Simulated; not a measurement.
# AsN: the potential curve near its minimum, part 2 of 3

Wanted for AsN: the potential curve near its minimum.

Gaussian bases. Earlier steps stand in the parts before.

## 24. Bond length 1.5312 Å, r2SCAN-D4/def2-QZVPP

input.yaml

```yaml
crystal:
  periodic: [false, false, false]
  atoms:
    - { symbol: "N", position_ang: [0.0, 0.0, 0.0] }
    - { symbol: As, position_ang: [0.0, 0.0, 1.5312] }
basis:
  gaussian: { orbitals: def2-QZVPP.json }
hamiltonian:
  xc: r2scan
  dispersion: d4
```

Command:

```
dft run input.yaml --threads 2 --pin off --max-ram 5120MiB --backend cpu --events-out ev --progress --plain --runs-dir out
```

The log of the run, shortened:

```text
Warning: RAYON_NUM_THREADS=2 ignored (pool sized by the plan → 2); use --threads N
[...]
Functional definition: r2SCAN
[...]
658 factors; their error is unknown
[...]
mean field -62330.34007638 eV, -2290.5977487851 hartree, gradient 1.1e-5 eV, S^2 0.000000; 0 other end points of the search recorded, 0 dependent functions left out
reference -62330.34008481 eV, -2290.5977490947 hartree; 20, 20 occupied and 126, 126 virtual orbitals, 658 factors
Total energy: -62330.34519881 eV, -2290.5979370310 hartree
```

It took 2.3 s on 2 threads of Arm Neoverse V1, shared host; peak memory 0.15 GiB.

## 25. Bond length 1.5713 Å, r2SCAN-D4/def2-QZVPP

Edit input.yaml of step 24 so:

```diff
@@ -4,3 +4,3 @@
     - { symbol: "N", position_ang: [0.0, 0.0, 0.0] }
-    - { symbol: As, position_ang: [0.0, 0.0, 1.5312] }
+    - { symbol: As, position_ang: [0.0, 0.0, 1.5713] }
 basis:
```

Command:

```
dft run input.yaml --threads 2 --pin off --max-ram 5120MiB --backend cpu --events-out ev --progress --plain --runs-dir out
```

The log of the run, shortened:

```text
Warning: RAYON_NUM_THREADS=2 ignored (pool sized by the plan → 2); use --threads N
[...]
[... 1 set-up line as earlier in the session ...]
[...]
658 factors; their error is unknown
[...]
mean field -62330.49296894 eV, -2290.6033674829 hartree, gradient 2.6e-5 eV, S^2 0.000000; 0 other end points of the search recorded, 0 dependent functions left out
reference -62330.49297737 eV, -2290.6033677929 hartree; 20, 20 occupied and 126, 126 virtual orbitals, 658 factors
Total energy: -62330.49808194 eV, -2290.6035553823 hartree
```

It took 2.8 s on 2 threads of Arm Neoverse V1, shared host; peak memory 0.15 GiB.

## 26. Bond length 1.6033 Å, r2SCAN-D4/def2-QZVPP

Edit input.yaml of step 25 so:

```diff
@@ -4,3 +4,3 @@
     - { symbol: "N", position_ang: [0.0, 0.0, 0.0] }
-    - { symbol: As, position_ang: [0.0, 0.0, 1.5713] }
+    - { symbol: As, position_ang: [0.0, 0.0, 1.6033] }
 basis:
```

Command:

```
dft run input.yaml --threads 2 --pin off --max-ram 5120MiB --backend cpu --events-out ev --progress --plain --runs-dir out
```

The log of the run, shortened:

```text
Warning: RAYON_NUM_THREADS=2 ignored (pool sized by the plan → 2); use --threads N
[...]
[... 1 set-up line as earlier in the session ...]
[...]
658 factors; their error is unknown
[...]
mean field -62330.53442378 eV, -2290.6048909201 hartree, gradient 3.5e-5 eV, S^2 0.000000; 0 other end points of the search recorded, 0 dependent functions left out
reference -62330.53443222 eV, -2290.6048912303 hartree; 20, 20 occupied and 126, 126 virtual orbitals, 658 factors
Total energy: -62330.53952942 eV, -2290.6050785491 hartree
```

It took 2.5 s on 2 threads of Arm Neoverse V1, shared host; peak memory 0.15 GiB.

## 27. Bond length 1.6434 Å, r2SCAN-D4/def2-QZVPP

Edit input.yaml of step 26 so:

```diff
@@ -4,3 +4,3 @@
     - { symbol: "N", position_ang: [0.0, 0.0, 0.0] }
-    - { symbol: As, position_ang: [0.0, 0.0, 1.6033] }
+    - { symbol: As, position_ang: [0.0, 0.0, 1.6434] }
 basis:
```

Command:

```
dft run input.yaml --threads 2 --pin off --max-ram 5120MiB --backend cpu --events-out ev --progress --plain --runs-dir out
```

The log of the run, shortened:

```text
Warning: RAYON_NUM_THREADS=2 ignored (pool sized by the plan → 2); use --threads N
[...]
[... 1 set-up line as earlier in the session ...]
[...]
658 factors; their error is unknown
[...]
mean field -62330.50379627 eV, -2290.6037653800 hartree, gradient 4.9e-5 eV, S^2 0.000000; 0 other end points of the search recorded, 0 dependent functions left out
reference -62330.50380472 eV, -2290.6037656905 hartree; 20, 20 occupied and 126, 126 virtual orbitals, 658 factors
Total energy: -62330.50889289 eV, -2290.6039526773 hartree
```

Run time: 2.5 s. Hardware: 2 threads of Arm Neoverse V1, shared host; peak memory 0.15 GiB.

## 28. Bond length 1.6915 Å, r2SCAN-D4/def2-QZVPP

Edit input.yaml of step 27 so:

```diff
@@ -4,3 +4,3 @@
     - { symbol: "N", position_ang: [0.0, 0.0, 0.0] }
-    - { symbol: As, position_ang: [0.0, 0.0, 1.6434] }
+    - { symbol: As, position_ang: [0.0, 0.0, 1.6915] }
 basis:
```

Command:

```
dft run input.yaml --threads 2 --pin off --max-ram 5120MiB --backend cpu --events-out ev --progress --plain --runs-dir out
```

The log of the run, shortened:

```text
Warning: RAYON_NUM_THREADS=2 ignored (pool sized by the plan → 2); use --threads N
[...]
[... 1 set-up line as earlier in the session ...]
[...]
658 factors; their error is unknown
[...]
mean field -62330.36997317 eV, -2290.5988474717 hartree, gradient 3.0e-5 eV, S^2 0.000000; 0 other end points of the search recorded, 0 dependent functions left out
reference -62330.36998162 eV, -2290.5988477824 hartree; 20, 20 occupied and 126, 126 virtual orbitals, 658 factors
Total energy: -62330.37505925 eV, -2290.5990343818 hartree
```

Run time: 2.1 s. Hardware: 2 threads of Arm Neoverse V1, shared host; peak memory 0.15 GiB.

## 29. Bond length 1.7476 Å, r2SCAN-D4/def2-QZVPP

Edit input.yaml of step 28 so:

```diff
@@ -4,3 +4,3 @@
     - { symbol: "N", position_ang: [0.0, 0.0, 0.0] }
-    - { symbol: As, position_ang: [0.0, 0.0, 1.6915] }
+    - { symbol: As, position_ang: [0.0, 0.0, 1.7476] }
 basis:
```

Command:

```
dft run input.yaml --threads 2 --pin off --max-ram 5120MiB --backend cpu --events-out ev --progress --plain --runs-dir out
```

The log of the run, shortened:

```text
Warning: RAYON_NUM_THREADS=2 ignored (pool sized by the plan → 2); use --threads N
[...]
[... 1 set-up line as earlier in the session ...]
[...]
658 factors; their error is unknown
[...]
mean field -62330.11247864 eV, -2290.5893847224 hartree, gradient 4.9e-6 eV, S^2 0.000000; 0 other end points of the search recorded, 0 dependent functions left out
reference -62330.11248710 eV, -2290.5893850331 hartree; 20, 20 occupied and 126, 126 virtual orbitals, 658 factors
Total energy: -62330.11755285 eV, -2290.5895711960 hartree
```

Wall time 2.1 s (2 threads of Arm Neoverse V1, shared host); peak memory 0.15 GiB.

## 30. Bond length 1.8278 Å, r2SCAN-D4/def2-QZVPP

Edit input.yaml of step 29 so:

```diff
@@ -4,3 +4,3 @@
     - { symbol: "N", position_ang: [0.0, 0.0, 0.0] }
-    - { symbol: As, position_ang: [0.0, 0.0, 1.7476] }
+    - { symbol: As, position_ang: [0.0, 0.0, 1.8278] }
 basis:
```

Command:

```
dft run input.yaml --threads 2 --pin off --max-ram 5120MiB --backend cpu --events-out ev --progress --plain --runs-dir out
```

The log of the run, shortened:

```text
Warning: RAYON_NUM_THREADS=2 ignored (pool sized by the plan → 2); use --threads N
[...]
[... 1 set-up line as earlier in the session ...]
[...]
658 factors; their error is unknown
[...]
mean field -62329.61433711 eV, -2290.5710783589 hartree, gradient 1.1e-5 eV, S^2 0.000000; 0 other end points of the search recorded, 0 dependent functions left out
reference -62329.61434556 eV, -2290.5710786692 hartree; 20, 20 occupied and 126, 126 virtual orbitals, 658 factors
Total energy: -62329.61939529 eV, -2290.5712642436 hartree
```

Run time: 2.1 s. Hardware: 2 threads of Arm Neoverse V1, shared host; peak memory 0.15 GiB.

## 31. Bond length 1.4109 Å, B3LYP-D4/def2-QZVPP

input.yaml

```yaml
crystal:
  periodic: [false, false, false]
  atoms:
    - { symbol: "N", position_ang: [0.0, 0.0, 0.0] }
    - { symbol: As, position_ang: [0.0, 0.0, 1.4109] }
basis:
  gaussian: { orbitals: def2-QZVPP.json }
hamiltonian:
  xc: { name: B3LYP }
  dispersion: d4
```

Command:

```
dft run input.yaml --threads 2 --pin off --max-ram 5120MiB --backend cpu --events-out ev --progress --plain --runs-dir out
```

The log of the run, shortened:

```text
Warning: RAYON_NUM_THREADS=2 ignored (pool sized by the plan → 2); use --threads N
[...]
Functional definition: B3LYP
[...]
700 factors; their error is unknown
[...]
mean field -62331.20230738 eV, -2290.6294351899 hartree, gradient 2.5e-6 eV, S^2 0.000000; 0 other end points of the search recorded, 0 dependent functions left out
reference -62331.20247397 eV, -2290.6294413120 hartree; 20, 20 occupied and 126, 126 virtual orbitals, 700 factors
Total energy: -62331.24575329 eV, -2290.6310317977 hartree
```

It took 1.5 s on 2 threads of Arm Neoverse V1, shared host; peak memory 0.22 GiB.

## 32. Bond length 1.4751 Å, B3LYP-D4/def2-QZVPP

Edit input.yaml of step 31 so:

```diff
@@ -4,3 +4,3 @@
     - { symbol: "N", position_ang: [0.0, 0.0, 0.0] }
-    - { symbol: As, position_ang: [0.0, 0.0, 1.4109] }
+    - { symbol: As, position_ang: [0.0, 0.0, 1.4751] }
 basis:
```

Command:

```
dft run input.yaml --threads 2 --pin off --max-ram 5120MiB --backend cpu --events-out ev --progress --plain --runs-dir out
```

The log of the run, shortened:

```text
Warning: RAYON_NUM_THREADS=2 ignored (pool sized by the plan → 2); use --threads N
[...]
[... 1 set-up line as earlier in the session ...]
[...]
700 factors; their error is unknown
[...]
mean field -62332.16507878 eV, -2290.6648163864 hartree, gradient 3.4e-5 eV, S^2 0.000000; 0 other end points of the search recorded, 0 dependent functions left out
reference -62332.16524907 eV, -2290.6648226442 hartree; 20, 20 occupied and 126, 126 virtual orbitals, 700 factors
Total energy: -62332.20838140 eV, -2290.6664077280 hartree
```

Run time: 1.5 s. Hardware: 2 threads of Arm Neoverse V1, shared host; peak memory 0.21 GiB.

## 33. Bond length 1.5312 Å, B3LYP-D4/def2-QZVPP

Edit input.yaml of step 32 so:

```diff
@@ -4,3 +4,3 @@
     - { symbol: "N", position_ang: [0.0, 0.0, 0.0] }
-    - { symbol: As, position_ang: [0.0, 0.0, 1.4751] }
+    - { symbol: As, position_ang: [0.0, 0.0, 1.5312] }
 basis:
```

Command:

```
dft run input.yaml --threads 2 --pin off --max-ram 5120MiB --backend cpu --events-out ev --progress --plain --runs-dir out
```

The log of the run, shortened:

```text
Warning: RAYON_NUM_THREADS=2 ignored (pool sized by the plan → 2); use --threads N
[...]
[... 1 set-up line as earlier in the session ...]
[...]
700 factors; their error is unknown
[...]
mean field -62332.61698141 eV, -2290.6814235017 hartree, gradient 1.1e-5 eV, S^2 0.000000; 0 other end points of the search recorded, 0 dependent functions left out
reference -62332.61715464 eV, -2290.6814298676 hartree; 20, 20 occupied and 126, 126 virtual orbitals, 700 factors
Total energy: -62332.66016062 eV, -2290.6830103083 hartree
```

Run time: 1.4 s. Hardware: 2 threads of Arm Neoverse V1, shared host; peak memory 0.21 GiB.

## 34. Bond length 1.5713 Å, B3LYP-D4/def2-QZVPP

Edit input.yaml of step 33 so:

```diff
@@ -4,3 +4,3 @@
     - { symbol: "N", position_ang: [0.0, 0.0, 0.0] }
-    - { symbol: As, position_ang: [0.0, 0.0, 1.5312] }
+    - { symbol: As, position_ang: [0.0, 0.0, 1.5713] }
 basis:
```

Command:

```
dft run input.yaml --threads 2 --pin off --max-ram 5120MiB --backend cpu --events-out ev --progress --plain --runs-dir out
```

The log of the run, shortened:

```text
Warning: RAYON_NUM_THREADS=2 ignored (pool sized by the plan → 2); use --threads N
[...]
[... 1 set-up line as earlier in the session ...]
[...]
700 factors; their error is unknown
[...]
mean field -62332.77076684 eV, -2290.6870750119 hartree, gradient 8.9e-6 eV, S^2 0.000000; 0 other end points of the search recorded, 0 dependent functions left out
reference -62332.77094177 eV, -2290.6870814406 hartree; 20, 20 occupied and 126, 126 virtual orbitals, 700 factors
Total energy: -62332.81385824 eV, -2290.6886585916 hartree
```

It took 1.4 s on 2 threads of Arm Neoverse V1, shared host; peak memory 0.21 GiB.

## 35. Bond length 1.6033 Å, B3LYP-D4/def2-QZVPP

Edit input.yaml of step 34 so:

```diff
@@ -4,3 +4,3 @@
     - { symbol: "N", position_ang: [0.0, 0.0, 0.0] }
-    - { symbol: As, position_ang: [0.0, 0.0, 1.5713] }
+    - { symbol: As, position_ang: [0.0, 0.0, 1.6033] }
 basis:
```

Command:

```
dft run input.yaml --threads 2 --pin off --max-ram 5120MiB --backend cpu --events-out ev --progress --plain --runs-dir out
```

The log of the run, shortened:

```text
Warning: RAYON_NUM_THREADS=2 ignored (pool sized by the plan → 2); use --threads N
[...]
[... 1 set-up line as earlier in the session ...]
[...]
700 factors; their error is unknown
[...]
mean field -62332.81269574 eV, -2290.6886158706 hartree, gradient 1.8e-5 eV, S^2 0.000000; 0 other end points of the search recorded, 0 dependent functions left out
reference -62332.81287174 eV, -2290.6886223384 hartree; 20, 20 occupied and 126, 126 virtual orbitals, 700 factors
Total energy: -62332.85571704 eV, -2290.6901968741 hartree
```

Wall time 1.5 s (2 threads of Arm Neoverse V1, shared host); peak memory 0.21 GiB.

## 36. Bond length 1.6434 Å, B3LYP-D4/def2-QZVPP

Edit input.yaml of step 35 so:

```diff
@@ -4,3 +4,3 @@
     - { symbol: "N", position_ang: [0.0, 0.0, 0.0] }
-    - { symbol: As, position_ang: [0.0, 0.0, 1.6033] }
+    - { symbol: As, position_ang: [0.0, 0.0, 1.6434] }
 basis:
```

Command:

```
dft run input.yaml --threads 2 --pin off --max-ram 5120MiB --backend cpu --events-out ev --progress --plain --runs-dir out
```

The log of the run, shortened:

```text
Warning: RAYON_NUM_THREADS=2 ignored (pool sized by the plan → 2); use --threads N
[...]
[... 1 set-up line as earlier in the session ...]
[...]
700 factors; their error is unknown
[...]
mean field -62332.78235926 eV, -2290.6875010254 hartree, gradient 3.0e-5 eV, S^2 0.000000; 0 other end points of the search recorded, 0 dependent functions left out
reference -62332.78253621 eV, -2290.6875075281 hartree; 20, 20 occupied and 126, 126 virtual orbitals, 700 factors
Total energy: -62332.82529244 eV, -2290.6890787908 hartree
```

It took 1.5 s on 2 threads of Arm Neoverse V1, shared host; peak memory 0.21 GiB.

## 37. Bond length 1.6915 Å, B3LYP-D4/def2-QZVPP

Edit input.yaml of step 36 so:

```diff
@@ -4,3 +4,3 @@
     - { symbol: "N", position_ang: [0.0, 0.0, 0.0] }
-    - { symbol: As, position_ang: [0.0, 0.0, 1.6434] }
+    - { symbol: As, position_ang: [0.0, 0.0, 1.6915] }
 basis:
```

Command:

```
dft run input.yaml --threads 2 --pin off --max-ram 5120MiB --backend cpu --events-out ev --progress --plain --runs-dir out
```

The log of the run, shortened:

```text
Warning: RAYON_NUM_THREADS=2 ignored (pool sized by the plan → 2); use --threads N
[...]
[... 1 set-up line as earlier in the session ...]
[...]
700 factors; their error is unknown
[...]
mean field -62332.64836295 eV, -2290.6825767520 hartree, gradient 2.8e-5 eV, S^2 0.000000; 0 other end points of the search recorded, 0 dependent functions left out
reference -62332.64854053 eV, -2290.6825832779 hartree; 20, 20 occupied and 126, 126 virtual orbitals, 700 factors
Total energy: -62332.69118980 eV, -2290.6841506094 hartree
```

It took 1.4 s on 2 threads of Arm Neoverse V1, shared host; peak memory 0.21 GiB.

## 38. Bond length 1.7476 Å, B3LYP-D4/def2-QZVPP

Edit input.yaml of step 37 so:

```diff
@@ -4,3 +4,3 @@
     - { symbol: "N", position_ang: [0.0, 0.0, 0.0] }
-    - { symbol: As, position_ang: [0.0, 0.0, 1.6915] }
+    - { symbol: As, position_ang: [0.0, 0.0, 1.7476] }
 basis:
```

Command:

```
dft run input.yaml --threads 2 --pin off --max-ram 5120MiB --backend cpu --events-out ev --progress --plain --runs-dir out
```

The log of the run, shortened:

```text
Warning: RAYON_NUM_THREADS=2 ignored (pool sized by the plan → 2); use --threads N
[...]
[... 1 set-up line as earlier in the session ...]
[...]
700 factors; their error is unknown
[...]
mean field -62332.39000958 eV, -2290.6730824408 hartree, gradient 6.8e-5 eV, S^2 0.000000; 0 other end points of the search recorded, 0 dependent functions left out
reference -62332.39018736 eV, -2290.6730889740 hartree; 20, 20 occupied and 126, 126 virtual orbitals, 700 factors
Total energy: -62332.43271129 eV, -2290.6746516995 hartree
```

Wall time 1.4 s (2 threads of Arm Neoverse V1, shared host); peak memory 0.21 GiB.

## 39. Bond length 1.8278 Å, B3LYP-D4/def2-QZVPP

Edit input.yaml of step 38 so:

```diff
@@ -4,3 +4,3 @@
     - { symbol: "N", position_ang: [0.0, 0.0, 0.0] }
-    - { symbol: As, position_ang: [0.0, 0.0, 1.7476] }
+    - { symbol: As, position_ang: [0.0, 0.0, 1.8278] }
 basis:
```

Command:

```
dft run input.yaml --threads 2 --pin off --max-ram 5120MiB --backend cpu --events-out ev --progress --plain --runs-dir out
```

The log of the run, shortened:

```text
Warning: RAYON_NUM_THREADS=2 ignored (pool sized by the plan → 2); use --threads N
[...]
[... 1 set-up line as earlier in the session ...]
[...]
700 factors; their error is unknown
[...]
mean field -62331.88934353 eV, -2290.6546833025 hartree, gradient 2.2e-5 eV, S^2 0.000000; 0 other end points of the search recorded, 0 dependent functions left out
reference -62331.88952105 eV, -2290.6546898263 hartree; 20, 20 occupied and 126, 126 virtual orbitals, 700 factors
Total energy: -62331.93186474 eV, -2290.6562459284 hartree
```

Run time: 1.4 s. Hardware: 2 threads of Arm Neoverse V1, shared host; peak memory 0.21 GiB.

## 40. Bond length 1.4109 Å, CCSD(T)/def2-QZVPP

input.yaml

```yaml
crystal:
  periodic: [false, false, false]
  atoms:
    - { symbol: "N", position_ang: [0.0, 0.0, 0.0] }
    - { symbol: As, position_ang: [0.0, 0.0, 1.4109] }
basis:
  gaussian: { orbitals: def2-QZVPP.json }
correlation:
  method: ccsd_t
```

Command:

```
dft run input.yaml --threads 2 --pin off --max-ram 5120MiB --backend cpu --events-out ev --progress --plain --runs-dir out
```

The log of the run, shortened:

```text
Warning: RAYON_NUM_THREADS=2 ignored (pool sized by the plan → 2); use --threads N
[...]
Functional definition: HF
[...]
952 factors; integrals over basis functions are off by at most 6.9e-4 eV
[...]
mean field -62276.06742183 eV, -2288.6032655178 hartree, gradient 1.9e-6 eV, S^2 0.000000; 0 other end points of the search recorded, 0 dependent functions left out; unrestricted orbitals would lower it
10 core orbitals not correlated: weight in the atoms' cores, before any rotation towards them, 1.000 or more for the frozen orbitals, at most 0.000 for the correlated occupied ones
reference -62276.06742183 eV, -2288.6032655178 hartree; 10, 10 occupied and 126, 126 virtual orbitals, 952 factors
second order -20.48708561 eV of doubles, -0.00000000 eV of singles
cycle   1  -18.88302602 eV  change     1.6e0 eV  update   1.2e-1
[...]
cycle   9  -19.53670657 eV  change   -2.2e-5 eV  update   9.9e-6
perturbative correction -0.76301279 eV, -0.0280402029 hartree
Total energy: -62296.36714120 eV, -2289.3492664448 hartree
```

Wall time 7.1 s (2 threads of Arm Neoverse V1, shared host); peak memory 0.58 GiB.

## 41. Bond length 1.4751 Å, CCSD(T)/def2-QZVPP

Edit input.yaml of step 40 so:

```diff
@@ -4,3 +4,3 @@
     - { symbol: "N", position_ang: [0.0, 0.0, 0.0] }
-    - { symbol: As, position_ang: [0.0, 0.0, 1.4109] }
+    - { symbol: As, position_ang: [0.0, 0.0, 1.4751] }
 basis:
```

Command:

```
dft run input.yaml --threads 2 --pin off --max-ram 5120MiB --backend cpu --events-out ev --progress --plain --runs-dir out
```

The log of the run, shortened:

```text
Warning: RAYON_NUM_THREADS=2 ignored (pool sized by the plan → 2); use --threads N
[...]
[... 1 set-up line as earlier in the session ...]
[...]
948 factors; integrals over basis functions are off by at most 9.3e-4 eV
[...]
mean field -62276.91346782 eV, -2288.6343571344 hartree, gradient 5.1e-6 eV, S^2 0.000000; 0 other end points of the search recorded, 0 dependent functions left out; unrestricted orbitals would lower it
10 core orbitals not correlated: weight in the atoms' cores, before any rotation towards them, 1.000 or more for the frozen orbitals, at most 0.000 for the correlated occupied ones
reference -62276.91346782 eV, -2288.6343571344 hartree; 10, 10 occupied and 126, 126 virtual orbitals, 948 factors
second order -20.65939038 eV of doubles, -0.00000000 eV of singles
cycle   1  -18.90980322 eV  change     1.7e0 eV  update   1.3e-1
[...]
cycle  10  -19.63619560 eV  change   -1.9e-6 eV  update   3.6e-6
perturbative correction -0.80704494 eV, -0.0296583544 hartree
Total energy: -62297.35670836 eV, -2289.3856323673 hartree
```

Run time: 6.8 s. Hardware: 2 threads of Arm Neoverse V1, shared host; peak memory 0.59 GiB.

## 42. Bond length 1.5312 Å, CCSD(T)/def2-QZVPP

Edit input.yaml of step 41 so:

```diff
@@ -4,3 +4,3 @@
     - { symbol: "N", position_ang: [0.0, 0.0, 0.0] }
-    - { symbol: As, position_ang: [0.0, 0.0, 1.4751] }
+    - { symbol: As, position_ang: [0.0, 0.0, 1.5312] }
 basis:
```

Command:

```
dft run input.yaml --threads 2 --pin off --max-ram 5120MiB --backend cpu --events-out ev --progress --plain --runs-dir out
```

The log of the run, shortened:

```text
Warning: RAYON_NUM_THREADS=2 ignored (pool sized by the plan → 2); use --threads N
[...]
[... 1 set-up line as earlier in the session ...]
[...]
948 factors; integrals over basis functions are off by at most 8.4e-4 eV
[...]
mean field -62277.24229116 eV, -2288.6464411691 hartree, gradient 6.9e-6 eV, S^2 0.000000; 0 other end points of the search recorded, 0 dependent functions left out; unrestricted orbitals would lower it
10 core orbitals not correlated: weight in the atoms' cores, before any rotation towards them, 1.000 or more for the frozen orbitals, at most 0.000 for the correlated occupied ones
reference -62277.24229116 eV, -2288.6464411691 hartree; 10, 10 occupied and 126, 126 virtual orbitals, 948 factors
second order -20.84944672 eV of doubles, -0.00000000 eV of singles
cycle   1  -18.93796982 eV  change     1.9e0 eV  update   1.5e-1
[...]
cycle  10  -19.74412025 eV  change   -2.3e-6 eV  update   4.8e-6
perturbative correction -0.84985208 eV, -0.0312314878 hartree
Total energy: -62297.83626348 eV, -2289.4032556928 hartree
```

Run time: 7.7 s. Hardware: 2 threads of Arm Neoverse V1, shared host; peak memory 0.6 GiB.

(Continued in part 3 of 3.)
